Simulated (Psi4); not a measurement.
# PH (SMILES [PH]): levels of theory compared

Wanted: a comparison of 6 runs (UHF/cc-pVTZ, U-wB97M-V/cc-pVTZ, UBHLYP/cc-pVTZ, UCAM-B3LYP/cc-pVTZ, UM06-L/cc-pVTZ, UCCSD(T)/cc-pVTZ) of PH. 

The calculation is run with Psi4 1.11.

2 further runs of the same task are left out: 1 that didn't finish, 1 set aside as unsound or not needed.

**Experimental background.**

The values here are for the free PH radical in the gas phase and its deuterated form PD, all taken from reference works. For the X ³Σ⁻ ground state, an equilibrium P–H bond length of 1.422 Å is tabulated [2]. Rotational analysis of the emission bands of ³¹P²H gives r₀ = 1.429 Å in the same state and 1.461 Å in the excited A ³Π state [3], so the bond lengthens by 0.032 Å on excitation. The r₀ values are effective lengths for the lowest vibrational level and include zero-point motion, which makes them longer than the equilibrium length by roughly 0.01 Å.

The rotational constants B₀, from the electronic emission spectrum, are 8.412 cm⁻¹ (X ³Σ⁻) and 8.025 cm⁻¹ (A ³Π) for ³¹P¹H, and 4.363 and 4.175 cm⁻¹ for the same two states of ³¹P²H [3]. Deuteration nearly halves B₀ because it almost doubles the reduced mass, while the drop from X to A in both isotopologues reflects the longer bond of the excited state. These constants also refer to the lowest vibrational level, and so lie slightly below the equilibrium constants.

The harmonic frequency ωₑ of the ground state is tabulated as 2380 cm⁻¹ [2], but this is an old value, and later measurements give about 2365 cm⁻¹. The electron affinity of the neutral radical is 1.03 eV [1].

Sources

[1] a printed reference work, on molecular dipole moments, polarizabilities and electron affinities
[2] a printed reference work, on ab initio calculations of small molecule properties
[3] a printed reference work, on spectroscopic constants of diatomic molecules

The runs below aren't set against these values.

### Step 1. Starting point

The species is PH (2 atoms), meant as a triplet with charge 0. As SMILES, `[PH]`. The P1–H2 distance was set to 1.643 Å, away from the relaxed value.

Bond lengths: P1–H2 1.643 Å.

### Step 2. Energy and forces at UHF/cc-pVTZ (run 1)

The input, calc.inp:

```
memory 2200 mb

molecule {
  0 3
  P
  H 1 1.6425
  symmetry c1
  no_reorient
  no_com
}

set basis cc-pVTZ
set reference uhf
set puream true
set e_convergence 1e-09
set d_convergence 1e-08
set scf_type pk
set maxiter 100

gradient('scf')
print_variables()
```

Started as:

```
$ psi4 -i calc.inp -o calc.out -n 1
```

calc.out:

```text
[...]
  Running in c1 symmetry.
[...]
  Nuclear repulsion =    4.832668590593607
[...]
  Multiplicity = 3
[...]
  Nalpha       = 9
  Nbeta        = 7
[...]
    Number of basis functions: 48
[...]
   @UHF iter   1:  -341.26589903515406   -6.75603e-01   2.73233e-03 DIIS/ADIIS
[...]
   @UHF iter  13:  -341.28266215858315   -6.82121e-13   2.78869e-09 DIIS
[...]
   @S^2 Observed:                2.026556671E+00
[...]
  @UHF Final Energy:  -341.28266215858315
   => Energetics <=
    Nuclear Repulsion Energy =              4.8326685905936069
    One-Electron Energy =                -481.6455087037331850
    Two-Electron Energy =                 135.5301779545564216
    Total Energy =                       -341.2826621585832072
  UHF NO Occupations:
  HONO-2 :    7  A 1.9886154
  HONO-1 :    8  A 1.0000000
[...]
 Multipole Moments:
 ------------------------------------------------------------------------------------
     Multipole            Electronic (a.u.)      Nuclear  (a.u.)        Total (a.u.)
 ------------------------------------------------------------------------------------
 L = 1.  Multiply by 2.5417464519 to convert [e a0] to [Debye]
 Dipole X            :         -0.0000000            0.0000000           -0.0000000
 Dipole Y            :         -0.0000000            0.0000000           -0.0000000
 Dipole Z            :         -1.4674445            1.5388931            0.0714486
 Magnitude           :                                                    0.0714486
[...]
  -Total Gradient:
     Atom            X                  Y                   Z
    ------   -----------------  -----------------  -----------------
       1        0.000000000000     0.000000000000    -0.058933653418
       2       -0.000000000000    -0.000000000000     0.058933653418
[...]
```

Wall time 17 s (1 thread of Intel Xeon at 2.50GHz (Skylake/Cascade Lake), shared host); peak memory 0.39 GiB.

### Step 3. The energy at U-wB97M-V/cc-pVTZ (run 2)

The input, hp.xyz:

```xyz
2
HP
P      0.000000     0.000000    -0.228820
H      0.000000     0.000000     1.413680
```

The input, run_ase.py:

```python
import numpy as np
from ase.calculators.psi4 import Psi4
from ase.io import read

mol = read('hp.xyz')
calc = Psi4(atoms=mol, method='wb97m-v', basis='cc-pVTZ', memory='2200MB', num_threads=1, charge=0, multiplicity=3, label='psi4-calc', reference='uks')
calc.psi4.set_options({'puream': True, 'e_convergence': 1e-09, 'd_convergence': 1e-08, 'scf_type': 'pk', 'dft_radial_points': 99, 'dft_spherical_points': 590, 'maxiter': 100})
mol.calc = calc

print(f'energy: {mol.get_potential_energy():.6f} eV')
```

Started as:

```
$ python run_ase.py
```

psi4-calc.dat:

```text
[...]
  Running in c1 symmetry.
[...]
  Nuclear repulsion =    4.832668590593607
[...]
  Multiplicity = 3
[...]
  Nalpha       = 9
  Nbeta        = 7
[...]
    Number of basis functions: 48
[...]
   @UKS iter   1:  -341.83653628941084   -5.52688e-01   3.69621e-03 ADIIS/DIIS
[...]
   @UKS iter  11:  -341.84816142159229   -1.19371e-12   2.55716e-09 DIIS
[...]
   @S^2 Observed:                2.005197495E+00
[...]
  @UKS Final Energy:  -341.84816142159229
   => Energetics <=
    Nuclear Repulsion Energy =              4.8326685905936069
    One-Electron Energy =                -481.7159049951163183
    Two-Electron Energy =                 152.9134975196268726
    DFT Exchange-Correlation Energy =     -17.9465572863133040
    Empirical Dispersion Energy =           0.0000000000000000
    VV10 Nonlocal Energy =                  0.0681347496168972
    Total Energy =                       -341.8481614215922377
[...]
 Multipole Moments:
 ------------------------------------------------------------------------------------
     Multipole            Electronic (a.u.)      Nuclear  (a.u.)        Total (a.u.)
 ------------------------------------------------------------------------------------
 L = 1.  Multiply by 2.5417464519 to convert [e a0] to [Debye]
 Dipole X            :          0.0000000            0.0000000            0.0000000
 Dipole Y            :          0.0000000            0.0000000            0.0000000
 Dipole Z            :         -1.4979769            1.5388931            0.0409162
 Magnitude           :                                                    0.0409162
[...]
```

On the terminal:

```text
energy: -9302.162282 eV
```

It took 38 s on 1 thread of Intel Xeon at 2.50GHz (Skylake/Cascade Lake), shared host; peak memory 0.84 GiB.

### Step 4. A single-point energy at UBHLYP/cc-pVTZ (run 3)

The input, input.dat:

```
memory 2200 mb

molecule system {
  0 3
  P
  H 1 r2

  r2 = 1.6425
  units angstrom
  symmetry c1
}

set globals {
  basis                cc-pVTZ
  reference            uks
  puream               true
  e_convergence        1e-09
  d_convergence        1e-08
  scf_type             pk
  dft_radial_points    99
  dft_spherical_points 590
  maxiter              100
}

e, wfn = energy('bhhlyp', return_wfn=True)
oeprop(wfn, 'DIPOLE', 'QUADRUPOLE', 'LOWDIN_CHARGES')
print_variables()
```

Started as:

```
$ psi4 -n 1 input.dat output.dat
```

output.dat:

```text
[...]
  Running in c1 symmetry.
[...]
  Nuclear repulsion =    4.832668590593609
[...]
  Multiplicity = 3
[...]
  Nalpha       = 9
  Nbeta        = 7
[...]
    Number of basis functions: 48
[...]
   @UKS iter   1:  -341.86650801741143   -4.97638e-01   3.61261e-03 ADIIS/DIIS
[...]
   @UKS iter  11:  -341.87834815388970   -1.59162e-12   2.21440e-09 DIIS
[...]
   @S^2 Observed:                2.009169905E+00
[...]
  @UKS Final Energy:  -341.87834815388970
   => Energetics <=
    Nuclear Repulsion Energy =              4.8326685905936086
    One-Electron Energy =                -481.7861555158845022
    Two-Electron Energy =                 147.1282012556556253
    DFT Exchange-Correlation Energy =     -12.0530624842543741
    Empirical Dispersion Energy =           0.0000000000000000
    VV10 Nonlocal Energy =                  0.0000000000000000
    Total Energy =                       -341.8783481538896467
[...]
 Multipole Moments:
 ------------------------------------------------------------------------------------
     Multipole            Electronic (a.u.)      Nuclear  (a.u.)        Total (a.u.)
 ------------------------------------------------------------------------------------
 L = 1.  Multiply by 2.5417464519 to convert [e a0] to [Debye]
 Dipole X            :         -0.0000000            0.0000000           -0.0000000
 Dipole Y            :          0.0000000            0.0000000            0.0000000
 Dipole Z            :         -1.4799239            1.5388931            0.0589692
 Magnitude           :                                                    0.0589692
 L = 2.  Multiply by 1.3450342976 to convert [e a0^2] to [Debye ang]
 Quadrupole XX       :        -10.7282453            0.0000000          -10.7282453
 Quadrupole XY       :         -0.0000000            0.0000000           -0.0000000
[...]
```

Run time: 14 s. Hardware: 1 thread of Intel Xeon at 2.50GHz (Skylake/Cascade Lake), shared host; peak memory 0.56 GiB.

Runs 4 to 5 aren't shown in full; the table further down has their settings and results.

### Step 5. The energy at UCCSD(T)/cc-pVTZ (run 6)

The input, hp.py:

```python
import psi4

psi4.set_memory('2200 MB')
psi4.set_num_threads(1)
psi4.set_output_file('hp.out', False)

m = psi4.geometry("""
0 3
P      0.000000     0.000000    -0.228820
H      0.000000     0.000000     1.413680
units angstrom
symmetry c1
""")

options = {'basis': 'cc-pVTZ', 'reference': 'uhf', 'puream': True, 'e_convergence': 1e-09, 'd_convergence': 1e-08, 'scf_type': 'pk', 'num_frozen_docc': 5, 'maxiter': 100}
psi4.set_options(options)

e, wfn = psi4.energy("ccsd(t)", return_wfn=True)
print(f'total energy {e:.8f} hartree = {e * 27.211386:.5f} eV')
```

Started as:

```
$ python hp.py
```

hp.out:

```text
[...]
  Running in c1 symmetry.
[...]
  Nuclear repulsion =    4.832668590593607
[...]
  Multiplicity = 3
[...]
  Nalpha       = 9
  Nbeta        = 7
[...]
    Number of basis functions: 48
[...]
   @UHF iter   1:  -341.26589903515458   -6.75603e-01   2.73233e-03 DIIS/ADIIS
[...]
   @UHF iter  13:  -341.28266215858361   -1.02318e-12   2.78869e-09 DIIS
[...]
   @S^2 Observed:                2.026556671E+00
[...]
  @UHF Final Energy:  -341.28266215858361
   => Energetics <=
    Nuclear Repulsion Energy =              4.8326685905936069
    One-Electron Energy =                -481.6455087037343787
    Two-Electron Energy =                 135.5301779545571321
    Total Energy =                       -341.2826621585836619
  UHF NO Occupations:
  HONO-2 :    7  A 1.9886154
  HONO-1 :    8  A 1.0000000
[...]
 Multipole Moments:
 ------------------------------------------------------------------------------------
     Multipole            Electronic (a.u.)      Nuclear  (a.u.)        Total (a.u.)
 ------------------------------------------------------------------------------------
 L = 1.  Multiply by 2.5417464519 to convert [e a0] to [Debye]
 Dipole X            :         -0.0000000            0.0000000           -0.0000000
 Dipole Y            :          0.0000000            0.0000000            0.0000000
 Dipole Z            :         -1.4674445            1.5388931            0.0714486
 Magnitude           :                                                    0.0714486
[...]
      * MP2 total energy                      = -341.390356533799434
[...]
      * CCSD total energy                     = -341.415639668031247
[...]
      * CCSD(T) total energy                     = -341.420574082156008
```

The script printed:

```text
total energy -341.42057408 hartree = -9290.52703 eV
```

It took 30 s on 1 thread of Intel Xeon at 2.50GHz (Skylake/Cascade Lake), shared host; peak memory 0.39 GiB.

### Step 6. The series

| run | level | task | integration grid | energy (Eh) | dipole moment (D) | HOMO energy (eV) | LUMO energy (eV) | wall time |
| --- | --- | --- | --- | --- | --- | --- | --- | --- |
| 1 | UHF/cc-pVTZ | gradient | – | -341.282662 | 0.18 | -10.59 | 1.27 | 17 s |
| 2 | U-wB97M-V/cc-pVTZ | energy | 99 radial × 590 angular | -341.848161 | 0.10 | -9.26 | -1.00 | 38 s |
| 3 | UBHLYP/cc-pVTZ | energy | 99 radial × 590 angular | -341.878348 | 0.15 | -8.38 | -1.96 | 14 s |
| 4 | UCAM-B3LYP/cc-pVTZ | gradient | 99 radial × 590 angular | -341.883238 | 0.17 | -8.62 | -1.90 | 28 s |
| 5 | UM06-L/cc-pVTZ | gradient | 99 radial × 590 angular | -341.869070 | 0.22 | -6.33 | -3.86 | 24 s |
| 6 | UCCSD(T)/cc-pVTZ | energy | – | -341.420574 | – | -10.59 | 1.27 | 30 s |

### Step 7. Outcome

```
                                                         quantity          value
                                              run 6: total energy  -341.42057 Eh
run 6: HOMO energy (Hartree–Fock orbitals) (highest over α and β)      -10.59 eV
 run 6: LUMO energy (Hartree–Fock orbitals) (lowest over α and β)        1.27 eV
               run 6: correlation energy (5 core orbitals frozen)     -137.9 mEh
                                            run 6: (T) correction      -4.93 mEh
                         run 6: ⟨S²⟩ of the reference determinant          2.027
                                             run 6: T1 diagnostic          0.026
```

In words: Over runs 1, 2, 3, 4, 5 the dipole moment (its size) runs from 0.10 D (U-wB97M-V/cc-pVTZ) to 0.22 D (UM06-L/cc-pVTZ). Totals of different functionals can't be ranked against each other. All runs together took 2.5 min, the longest 38 s.
